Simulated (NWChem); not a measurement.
**PbTe (SMILES [Te][Pb]): levels of theory compared**

Wanted: a comparison of 4 runs (CAM-B3LYP/def2-TZVPP, wB97X/def2-TZVPP, B2PLYP/def2-TZVPP, M06-2X/def2-TZVPP) of PbTe. 

The calculation is run with NWChem 7.3.0.

**Experimental background.**

These values, all taken from reference works, describe the free molecule and not the rock-salt crystal. The equilibrium bond length from microwave spectroscopy is $r_e = 2.5950$ Å [2]. It corresponds to the minimum of a computed potential curve, with no correction for vibrational averaging.

The harmonic frequency of the $X\,^1\Sigma$ ground state is $\omega_e = 211.8\ \mathrm{cm^{-1}}$, from an old compilation based on the band heads of electronic spectra [3]. It is to be compared with a harmonic frequency, though heads are displaced from band origins, so agreement to the last digit means little.

Band heads also give $\omega_e$ for five excited states: $141.37\ \mathrm{cm^{-1}}$ for $A$, $145.51\ \mathrm{cm^{-1}}$ for $B$, $142.6\ \mathrm{cm^{-1}}$ for $D$, $176.4\ \mathrm{cm^{-1}}$ for $F$ and $159.6\ \mathrm{cm^{-1}}$ for $G$ [3]. All lie below the ground-state value. In so heavy a molecule spin-orbit coupling mixes the excited states, and a calculation has to include it before its states can be matched to these.

The compiled bond dissociation enthalpy, for PbTe going to Pb and Te, is $249.8 \pm 10\ \mathrm{kJ\,mol^{-1}}$ [1], which makes it a coarse test. Here spin-orbit coupling is decisive: it lowers the separated atoms by roughly $1.3$ eV in total and the molecule by much less, so a calculation without it overbinds.

Sources

[1] a printed reference work, on cation exchange thermodynamics in metal chalcogenide nanomaterials
[2] a printed reference work, on gas-phase molecular structures of inorganic molecules
[3] a printed reference work, on spectroscopic constants of diatomic molecules

This is context; the session makes no direct comparison.

### Step 1. The system as given

PbTe has 2 atoms, charge 0, and is taken as a singlet. As SMILES, `[Te][Pb]`. The coordinates come from a PBE0-D4/def2-TZVP relaxation.

Bond lengths: Te1–Pb2 2.590 Å.

### Step 2. Energy and forces at CAM-B3LYP/def2-TZVPP (core potential) (run 1)

The input, run.py:

```python
from ase import Atoms
from ase.calculators.nwchem import NWChem

system = Atoms(['Te', 'Pb'], positions=[
    [-0.000000, 0.000000, -0.008980],
    [0.000000, -0.000000, 2.580890],
])

calc = NWChem(
    label='pbte',
    theory='dft',
    memory='2200 mb',
    basis='def2-TZVPP',
    basispar='spherical bse',
    dft={'xc': 'xcamb88 1.00 lyp 0.81 vwn_5 0.19 hfexch 1.00', 'cam': '0.33 cam_alpha 0.19 cam_beta 0.46', 'mult': '1', 'grid': 'fine', 'convergence': 'energy 1e-08', 'direct': None, 'iterations': '100', 'mulliken': None, 'print': 'low'},
    **{'ecp bse': {'Te library': 'def2-TZVPP', 'Pb library': 'def2-TZVPP'}},
)
system.calc = calc

forces = system.get_forces()
print("Total energy (eV):", round(system.get_potential_energy(), 6))
print("forces (eV/A):")
for s, f in zip(system.symbols, forces):
    print(f"{s:2s} {f[0]:10.5f} {f[1]:10.5f} {f[2]:10.5f}")
```

Started as:

```
$ export ASE_NWCHEM_COMMAND="nwchem PREFIX.nwi > PREFIX.nwo"
$ python run.py
```

The program printed:

```text
Total energy (eV): -12542.244065
forces (eV/A):
Te   -0.00000    0.00000    0.20091
Pb    0.00000   -0.00000   -0.20091
```

The calculator wrote pbte.nwi:

```
title "pbte"

permanent_dir pbte

scratch_dir pbte

start pbte

geometry units angstrom nocenter noautosym noautoz
  Te -0.0000000000000000e+00 0.0000000000000000e+00 -8.9800000000000001e-03
  Pb 0.0000000000000000e+00 -0.0000000000000000e+00 2.5808900000000001e+00
end

memory 2200 mb

basis spherical bse noprint
   * library def2-TZVPP
end

dft
  xc xcamb88 1.00 lyp 0.81 vwn_5 0.19 hfexch 1.00
  cam 0.33 cam_alpha 0.19 cam_beta 0.46
  mult 1
  grid fine
  convergence energy 1e-08
  direct
  iterations 100
  mulliken
  print low
end
ecp bse
  Te library def2-TZVPP
  Pb library def2-TZVPP
end

task dft gradient
```

pbte.nwo:

```text
Northwest Computational Chemistry Package (NWChem) 7.3.0
             --------------------------------------------------------

           Job information
           ---------------

    nwchem branch   = 7.3.0
    use scalapack   = T
    input           = pbte.nwi
    prefix          = pbte.
    data base       = pbte/pbte.db
    status          = startup
    nproc           =        1

           Memory information
           ------------------

[... 5 lines left out ...]
    hardfail = no
[... 34 lines left out ...]
            Nuclear Dipole moment (a.u.)
[... 63 lines left out ...]
         Total DFT energy =     -460.918971708677
[... 1 line left out ...]
           Coulomb energy =      487.132783126851
[... 1 line left out ...]
 Nuclear repulsion energy =      107.884020229525
[... 27 lines left out ...]
                         DFT ENERGY GRADIENTS

    atom               coordinates                        gradient
                 x          y          z           x          y          z
   1 Te      0.000000   0.000000  -0.016970    0.000000  -0.000000  -0.003907
   2 Pb      0.000000   0.000000   4.877175   -0.000000   0.000000   0.003907

 Task  times  cpu:       95.5s     wall:       95.5s
 Total times  cpu:       95.6s     wall:       95.6s
```

It took 97 s on 1 thread of Intel Xeon 6975P-C (Granite Rapids), shared host; peak memory 0.15 GiB.

### Step 3. Energy and gradient at wB97X/def2-TZVPP (core potential) (run 2)

The input, run.nw:

```
START run
TITLE "PbTe"
memory stack 880 mb heap 220 mb global 1100 mb
charge 0
GEOMETRY units angstroms noautosym nocenter noautoz
 Te     0.000000     0.000000    -0.008980
 Pb     0.000000     0.000000     2.580890
END
BASIS spherical bse
 * library def2-TZVPP
END
ECP bse
 Te library def2-TZVPP
 Pb library def2-TZVPP
END
DFT
 xc wb97x
 grid fine
 convergence energy 1e-08
 maxiter 100
 mulliken
 print low
END
TASK dft gradient
```

Started as:

```
$ nwchem run.nw > run.out
```

The program printed:

```text
[...]
 d= 0,ls=0.0,diis     1   -460.9511258229 -5.69D+02  1.70D-02  5.71D-01     6.6
[...]
 d= 0,ls=0.0,diis    11   -461.0328878839 -1.78D-09  8.06D-07  4.65D-10    63.3
         Total DFT energy =     -461.032887883923
      One electron energy =    -1019.126568260841
           Coulomb energy =      487.116066311981
    Exchange-Corr. energy =      -36.906406164587
 Nuclear repulsion energy =      107.884020229525
[...]
      Total Density - Mulliken Population Analysis
     ---------------------------------------------
    Atom       Charge   Shell Charges
 -----------   ------   -------------------------------------------------------
    1 Te  24    24.36   0.29 -0.85  1.61  0.97  1.11  0.78 -0.51  6.47  1.17  2.20  1.08  9.03  0.95  0.07  0.00  0.01
    2 Pb  22    21.64   0.07 -0.61  1.89  0.68  1.16  0.73 -0.63  6.60  0.48  0.96  0.22  9.01  0.95  0.11  0.00  0.02
[...]
                         DFT ENERGY GRADIENTS
    atom               coordinates                        gradient
                 x          y          z           x          y          z
   1 Te      0.000000   0.000000  -0.016970    0.000000  -0.000000  -0.006596
   2 Pb      0.000000   0.000000   4.877175   -0.000000   0.000000   0.006596
 Task  times  cpu:      104.0s     wall:      104.0s
 Total times  cpu:      104.1s     wall:      104.1s
```

Wall time 1.7 min (1 thread of Intel Xeon 6975P-C (Granite Rapids), shared host); peak memory 0.15 GiB.

### Step 4. A single-point energy at B2PLYP/def2-TZVPP (core potential) (run 3)

The input, input.nw:

```
start input
title "PbTe"
memory total 2200 mb
charge 0

geometry noautosym nocenter noautoz
Te     0.000000     0.000000    -0.008980
Pb     0.000000     0.000000     2.580890
end

basis spherical bse
* library def2-TZVPP
end

ecp bse
Te library def2-TZVPP
Pb library def2-TZVPP
end

dft
xc hfexch 0.53 becke88 0.47 lyp 0.73 mp2 0.27
dftmp2 semidirect
grid fine
convergence energy 1e-08
iterations 100
mulliken
noprint "final vectors analysis"
end

mp2
freeze core 8
end

task dft
```

Started as:

```
$ nwchem input.nw > input.out
```

The program printed:

```text
[...]
          Wavefunction type:  closed shell.
          No. of atoms     :     2
          No. of electrons :    46
[...]
          Charge           :     0
          Spin multiplicity:     1
[...]
          AO basis - number of functions:   100
[...]
              XC Information
              --------------
                     Hartree-Fock (Exact) Exchange  0.530
                    Becke 1988 Exchange Functional  0.470
              Lee-Yang-Parr Correlation Functional  0.730
[...]
 d= 0,ls=0.0,diis     1   -460.2180622302 -5.68D+02  1.99D-02  3.12D-01     2.4
[...]
 d= 0,ls=0.0,diis    10   -460.2927102828 -5.54D-09  1.56D-06  2.74D-09    16.1
         Total DFT energy =     -460.292710282829
      One electron energy =    -1019.047258788201
           Coulomb energy =      487.038708384768
    Exchange-Corr. energy =      -36.168180108922
 Nuclear repulsion energy =      107.884020229525
[...]
      Total Density - Mulliken Population Analysis
     ---------------------------------------------
    Atom       Charge   Shell Charges
 -----------   ------   -------------------------------------------------------
    1 Te  24    24.39   0.29 -0.85  1.59  0.98  1.12  0.80 -0.51  6.47  1.13  2.27  1.06  9.04  0.94  0.07  0.00  0.01
    2 Pb  22    21.61   0.07 -0.60  1.84  0.71  1.18  0.72 -0.63  6.59  0.49  0.92  0.24  9.03  0.94  0.09  0.00  0.01
[...]
  Basis functions       =    100
[...]
```

Run time: 20 s. Hardware: 1 thread of Intel Xeon 6975P-C (Granite Rapids), shared host; peak memory 0.33 GiB.

### Step 5. Energy and gradient at M06-2X/def2-TZVPP (core potential) (run 4)

The input, pbte.nw:

```
start pbte
title "PbTe"
memory total 2200 mb
charge 0

geometry units au noautosym nocenter noautoz
   Te  0.00000000  0.00000000 -0.01696974
   Pb  0.00000000  0.00000000  4.87717526
end

basis spherical bse
   * library def2-TZVPP
end

ecp bse
   Te library def2-TZVPP
   Pb library def2-TZVPP
end

dft
   xc m06-2x
   grid fine
   convergence energy 1e-08
   iterations 100
   mulliken
   noprint "final vectors analysis"
end

task dft gradient
```

Started as:

```
$ nwchem pbte.nw > pbte.out
```

The program printed:

```text
[...]
          Wavefunction type:  closed shell.
          No. of atoms     :     2
          No. of electrons :    46
[...]
          Charge           :     0
          Spin multiplicity:     1
[...]
          AO basis - number of functions:   100
[...]
              XC Information
              --------------
                       M06-2X Method XC Functional
                     Hartree-Fock (Exact) Exchange  0.540
                        M06-2X Exchange Functional  1.000
                      M06-2X Correlation Potential  1.000
[...]
 d= 0,ls=0.0,diis     1   -460.6769026493 -5.69D+02  1.99D-02  3.36D-01     2.4
[...]
 d= 0,ls=0.0,diis    12   -460.7472169406 -7.22D-09  5.10D-07  5.07D-10    21.1
         Total DFT energy =     -460.747216940617
      One electron energy =    -1019.112634669010
           Coulomb energy =      487.105610331398
    Exchange-Corr. energy =      -36.624205030098
 Nuclear repulsion energy =      107.884012427094
[...]
      Total Density - Mulliken Population Analysis
     ---------------------------------------------
    Atom       Charge   Shell Charges
 -----------   ------   -------------------------------------------------------
    1 Te  24    24.42   0.29 -0.84  1.57  0.99  1.08  0.86 -0.51  6.45  1.09  2.42  0.96  9.05  0.92  0.07  0.00  0.01
    2 Pb  22    21.58   0.07 -0.62  1.89  0.69  1.21  0.66 -0.62  6.56  0.50  0.92  0.23  9.00  0.98  0.09  0.00  0.02
[...]
  wavefunction    = closed shell
                         DFT ENERGY GRADIENTS
    atom               coordinates                        gradient
                 x          y          z           x          y          z
   1 Te      0.000000   0.000000  -0.016970    0.000000   0.000000  -0.001663
   2 Pb      0.000000   0.000000   4.877175   -0.000000  -0.000000   0.001663
[...]
```

Wall time 32 s (1 thread of Intel Xeon 6975P-C (Granite Rapids), shared host); peak memory 0.13 GiB.

### Step 6. The series

```tsv
run	level	task	frozen core orbitals	energy (Eh)	largest force (eV/Å)	wall time
1	CAM-B3LYP/def2-TZVPP (core potential)	gradient	–	-460.918972	0.201	97 s
2	wB97X/def2-TZVPP (core potential)	gradient	–	-461.032888	0.339	1.7 min
3	B2PLYP/def2-TZVPP (core potential)	energy	8	-460.563959	–	20 s
4	M06-2X/def2-TZVPP (core potential)	gradient	–	-460.747217	0.086	32 s
```

### Step 7. Results

| quantity | value |
| --- | --- |
| run 4: total energy | -460.74722 Eh |
| run 4: dipole moment | 4.13 D |
| run 4: largest force on an atom | 0.086 eV/Å |

Totals of different functionals can't be ranked against each other. All runs together took 4.2 min, the longest 1.7 min.
